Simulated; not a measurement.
# MoS2: levels of theory

Method: DFT PBE, scalar-relativistic, plane waves, PAW, and further levels as typed in the inputs.

## Step 1: The structure to begin with

It takes space group P6_3/mmc (No. 194, hexagonal). Conventional cell: a = 3.169 Å, b = 3.169 Å, c = 12.324 Å, α = 90.00°, β = 90.00°, γ = 120.00°. Mo (site symmetry -6m2) is surrounded by 6 S at 2.41 Å. S (site symmetry 3m) has 3 Mo at 2.41 Å as nearest neighbours.

As a file:

```
Mo S
1.0
     3.16900    0.00000    0.00000
    -1.58450    2.74443    0.00000
     0.00000    0.00000   12.32400
Mo S
2 4
Direct
  0.33333 0.66667 0.25000
  0.66667 0.33333 0.75000
  0.33333 0.66667 0.62300
  0.66667 0.33333 0.12300
  0.33333 0.66667 0.87700
  0.66667 0.33333 0.37700
```

The structure comes from the Crystallography Open Database.

## Step 2: Atoms relaxed at the deposited cell

input.yaml reads:

```yaml
crystal:
  lattice:
    - [3.169, 0.0, 0.0]
    - [-1.5845, 2.7444345046, 0.0]
    - [0.0, 0.0, 12.324]
  atoms:
    - { symbol: Mo, position: [0.3333333333, 0.6666666667, 0.25] }
    - { symbol: Mo, position: [0.6666666667, 0.3333333333, 0.75] }
    - { symbol: S, position: [0.3333333333, 0.6666666667, 0.623] }
    - { symbol: S, position: [0.6666666667, 0.3333333333, 0.123] }
    - { symbol: S, position: [0.3333333333, 0.6666666667, 0.877] }
    - { symbol: S, position: [0.6666666667, 0.3333333333, 0.377] }
scf:
  occupations: { method: fixed }
output:
  forces: true
  stress: true
  eigenvalues: true
kpoints:
  mp_grid: { grid: [12, 12, 4] }
hamiltonian:
  xc: pbe
relax:
  f_tol: 0.002
  max_steps: 60
```

On the command line:

```bash
$ dft run input.yaml --threads 4 --pin off --max-ram 8192MiB --backend cpu --events-out ev --progress --plain --runs-dir out
```

Q: Estimate wall time and peak memory on 4 threads of Arm Neoverse V1, shared host.

About 9.9 s, with a peak of 0.51 GiB.
